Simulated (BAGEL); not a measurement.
# SiCl4 (silicon tetrachloride): a chain of runs

We compute an optimisation with harmonic vibrations (HF/3-21G), then a single-point energy (RI-MP2/3-21G) of SiCl4 (silicon tetrachloride). 

The results are computed with BAGEL 1.2.2.

1 further run of the same task is left out (set aside as unsound or not needed).

**What is known from experiment.**

Silicon tetrachloride is a tetrahedral molecule, described here mainly in the gas phase by values compiled in reference works, which serve for orientation rather than as fine tests. The Si–Cl bond length is 202.0 pm [5].

Photoelectron spectroscopy of the valence shell gives an adiabatic ionisation energy of 11.79 ± 0.01 eV for the 1t₁ orbital [1]. The vertical value for the same orbital is 12.12 ± 0.02 eV [1], which is 0.33 eV higher, so the two should not be interchanged in a comparison. Further vertical energies include 13.03 ± 0.03 eV for 3t₂, 15.27 ± 0.01 eV for 2t₂ and 18.10 ± 0.02 eV for 2a₁ [1].

In the core region, the Si 2p binding energy of the gas is 110.3 eV, also from photoelectron spectroscopy [7]. Spin–orbit coupling, absent from a scalar-relativistic calculation, places 2p₃/₂ roughly 0.2 eV below the weighted mean of the Si 2p level and 2p₁/₂ roughly 0.4 eV above it.

The compiled vibrational frequencies, which probably come from Raman spectra of the liquid, are 150 cm⁻¹ for the doubly degenerate bend, 221 cm⁻¹ for the triply degenerate bend and 424 cm⁻¹ for the symmetric stretch [8]. For the triply degenerate stretch the same compilation gives 608 cm⁻¹ [8], an older value that is low beside the usual gas-phase one near 620 cm⁻¹.

The enthalpy of formation of the gas from the elements is tabulated as −657.0 kJ/mol [2] and as −662.75 kJ/mol [3], a difference of 5.75 kJ/mol. An older compiled value at 298.15 K, −150 ± 1 kcal/mol [4], is about 30 to 35 kJ/mol less negative than these, well outside its stated uncertainty, and is doubtful.

The tabulated mean Si–Cl bond energy is 381 kJ/mol [6], which is low beside the mean of roughly 400 kJ/mol that follows from the first two formation enthalpies above. It is also well below the energy needed to remove the first chlorine atom from SiCl₄ and is not to be compared with a calculated first dissociation energy.

Sources

[1] a printed reference work, on photoelectron ionization energies of small inorganic molecules
[2] a printed reference work, on standard thermodynamic data of inorganic and organic substances
[3] a printed reference work, on thermochemical and exergy tables of inorganic chemicals
[4] a printed reference work, on thermodynamic tables of gaseous halides and elements
[5] a printed reference work, on bond lengths and angles of period 3 molecules
[6] a printed reference work, on properties and production of silicon halides
[7] a printed reference work, on core-level binding energies from photoelectron spectroscopy
[8] a printed reference work, on molecular constants of gaseous chlorine compounds

This is context; the session makes no direct comparison.

**1. The system as given**

SiCl4 has 5 atoms, charge 0, and is taken as a singlet. SMILES: `Cl[Si](Cl)(Cl)Cl`. All atoms were displaced at random from a relaxed shape. The run starts from this shape.

Bond lengths: Cl1–Si2 1.981 Å, Si2–Cl3 2.004 Å, Si2–Cl4 2.027 Å, Si2–Cl5 1.987 Å. Angles: Cl1–Si2–Cl3 108.8°, Cl1–Si2–Cl4 110.7°, Cl1–Si2–Cl5 109.0°, Cl3–Si2–Cl4 109.5°, Cl3–Si2–Cl5 109.4°, Cl4–Si2–Cl5 109.3°.

**2. An optimisation with harmonic vibrations at HF/3-21G (density fitting with svp-jkfit) (run 1)**

Contents of calc.json:

```json
{ "bagel": [

{
  "title": "molecule",
  "basis": "3-21g",
  "df_basis": "svp-jkfit",
  "geometry": [
    { "atom": "Cl", "xyz": [    -1.77050330,    -0.18632889,     3.31654305 ] },
    { "atom": "Si", "xyz": [     0.00400811,    -0.05398381,     0.02321151 ] },
    { "atom": "Cl", "xyz": [     3.09312640,    -2.23501499,     0.21072147 ] },
    { "atom": "Cl", "xyz": [    -2.27229551,    -1.29860656,    -2.79471408 ] },
    { "atom": "Cl", "xyz": [     1.02153492,     3.49237262,    -0.67788067 ] }
  ]
},

{
  "title": "optimize",
  "internal": "false",
  "maxiter": 40,
  "method": [
    { "title": "hf", "charge": 0 }
  ]
},

{
  "title": "hessian",
  "method": [
    { "title": "hf", "charge": 0 }
  ]
}

]}
```

Command:

```sh
$ BAGEL_NUM_THREADS=1 BAGEL calc.json > calc.out
```

What it wrote:

```text
* using 1 threads per process

  ===============================================================
  ===============================================================

  *** Geometry ***

  { "atom" : "Cl", "xyz" : [     -1.770503,     -0.186329,      3.316543 ] },
  { "atom" : "Si", "xyz" : [      0.004008,     -0.053984,      0.023212 ] },
  { "atom" : "Cl", "xyz" : [      3.093126,     -2.235015,      0.210721 ] },
  { "atom" : "Cl", "xyz" : [     -2.272296,     -1.298607,     -2.794714 ] },
  { "atom" : "Cl", "xyz" : [      1.021535,      3.492373,     -0.677881 ] },

  Number of auxiliary basis functions:      640

  Since a DF basis is specified, we compute 2- and 3-index integrals:
    o Being stored without compression. Storage requirement is 0.022 GB

  Number of basis functions:       65
  Number of electrons      :       82

[... 17 lines left out ...]
    * SCF iteration converged.
[... 1 line left out ...]
    * Permanent dipole moment:
[... 26 lines left out ...]
  === Convergence status ===
[... 1 line left out ...]
                         Maximum     Tolerance   Converged?
[... 49 lines left out ...]
  ++ Mass Weighted Hessian ++
[... 24 lines left out ...]
  ++ Symmetrized Mass Weighted Hessian ++
[... 24 lines left out ...]
 Mass Weighted Hessian Eigenvalues
[... 2 lines left out ...]
  ++ Mass Weighted Hessian Eigenvectors ++
[... 31 lines left out ...]
                                    6                   7                   8                   9                  10                  11
      Freq (cm-1)              142.26              143.03              203.45              203.82              203.97              377.82

 IR Int. (km/mol)                0.00                0.00               22.69               22.70               22.70                0.00
[... 16 lines of this table left out ...]
               14            -0.01649             0.06201             0.02652            -0.07153             0.01854             0.05423

                                   12                  13                  14
      Freq (cm-1)              579.60              580.18              581.02

 IR Int. (km/mol)              186.85              187.03              187.03
[... 16 lines of this table left out ...]
               14            -0.01983            -0.04971            -0.00864

    * METHOD: HESSIAN                             80.93

  ===============================================================
```

Wall time 1.9 min (1 thread of Arm Neoverse V2, shared host); peak memory 0.25 GiB.

**3. A single-point energy at RI-MP2/3-21G (density fitting with svp-jkfit) (run 2)**

Contents of mp2.json:

```json
{ "bagel" : [

{
  "title" : "molecule",
  "basis" : "3-21g",
  "df_basis" : "svp-jkfit",
  "angstrom" : false,
  "geometry" : [
    { "atom" : "Cl", "xyz" : [    -1.89294622,    -0.19523516,     3.54285476 ] },
    { "atom" : "Si", "xyz" : [     0.01514993,    -0.05638943,     0.01593417 ] },
    { "atom" : "Cl", "xyz" : [     3.63129772,     1.60938336,     0.52340878 ] },
    { "atom" : "Cl", "xyz" : [     0.45118156,    -3.77350339,    -1.42928680 ] },
    { "atom" : "Cl", "xyz" : [    -2.12684518,     2.13375969,    -2.57631465 ] }
  ]
},

{
  "title" : "hf"
},

{
  "title" : "mp2",
  "ncore" : 25
}

]}
```

Command:

```sh
$ BAGEL_NUM_THREADS=1 BAGEL mp2.json > mp2.out
```

What it wrote:

```text
* using 1 threads per process

  ===============================================================
  ===============================================================

  *** Geometry ***

  { "atom" : "Cl", "xyz" : [     -1.892946,     -0.195235,      3.542855 ] },
  { "atom" : "Si", "xyz" : [      0.015150,     -0.056389,      0.015934 ] },
  { "atom" : "Cl", "xyz" : [      3.631298,      1.609383,      0.523409 ] },
  { "atom" : "Cl", "xyz" : [      0.451182,     -3.773503,     -1.429287 ] },
  { "atom" : "Cl", "xyz" : [     -2.126845,      2.133760,     -2.576315 ] },

  Number of auxiliary basis functions:      640

  Since a DF basis is specified, we compute 2- and 3-index integrals:
    o Being stored without compression. Storage requirement is 0.022 GB

  Number of basis functions:       65
  Number of electrons      :       82

    * METHOD: MOLECULE                             0.32

  *** RHF ***

  === Nuclear Repulsion ===
   501.8645843718

      * DIIS with orbital gradients will be used.

  === RHF iteration (3-21g) ===
      0      -2116.60599565          0.01203636           0.15
      1      -2116.71659554          0.00554430           0.15
      2      -2116.74016464          0.00039370           0.15
      3      -2116.74046631          0.00007003           0.15
      4      -2116.74047733          0.00001435           0.15
      5      -2116.74047769          0.00000278           0.15
      6      -2116.74047771          0.00000026           0.15
      7      -2116.74047771          0.00000006           0.15
      8      -2116.74047771          0.00000001           0.15
      9      -2116.74047771          0.00000000           0.15
    * SCF iteration converged.

    * Permanent dipole moment:
           (    0.001152,     0.000471,    -0.001368) a.u.

    * METHOD: HF                                   1.71

  *** RHF ***

  === Nuclear Repulsion ===
   501.8645843718

      * DIIS with orbital gradients will be used.

  === RHF iteration (3-21g) ===
      0      -2116.74047771          0.00000000           0.15
    * SCF iteration converged.

    * Permanent dipole moment:
           (    0.001152,     0.000471,    -0.001368) a.u.

  === DF-MP2 calculation ===

    * freezing 25 orbitals
    * 3-index integral transformation done
    * assembly done

      MP2 correlation energy:   -0.2348467753      0.03

      MP2 total energy:       -2116.9753244816

    * METHOD: MP2                                  0.33

  ===============================================================
```

Wall time 2.5 s (1 thread of Arm Neoverse V2, shared host); peak memory 0.14 GiB.

**4. Summary of results**

| quantity | value |
| --- | --- |
| run 1, HF/3-21G: total energy at the end | -2116.74048 Eh |
| run 1, HF/3-21G: lowest harmonic wavenumber | 142 cm⁻¹ |
| run 1, HF/3-21G: highest harmonic wavenumber | 581 cm⁻¹ |
| run 1, HF/3-21G: zero-point energy | 18.0 kJ/mol |
| run 2, RI-MP2/3-21G: total energy | -2116.97532 Eh |
| run 2, RI-MP2/3-21G: correlation energy (25 core orbitals frozen) | -234.8 mEh |

In words: All 9 modes (run 1, HF/3-21G) are real, so the shape is a minimum at this level.
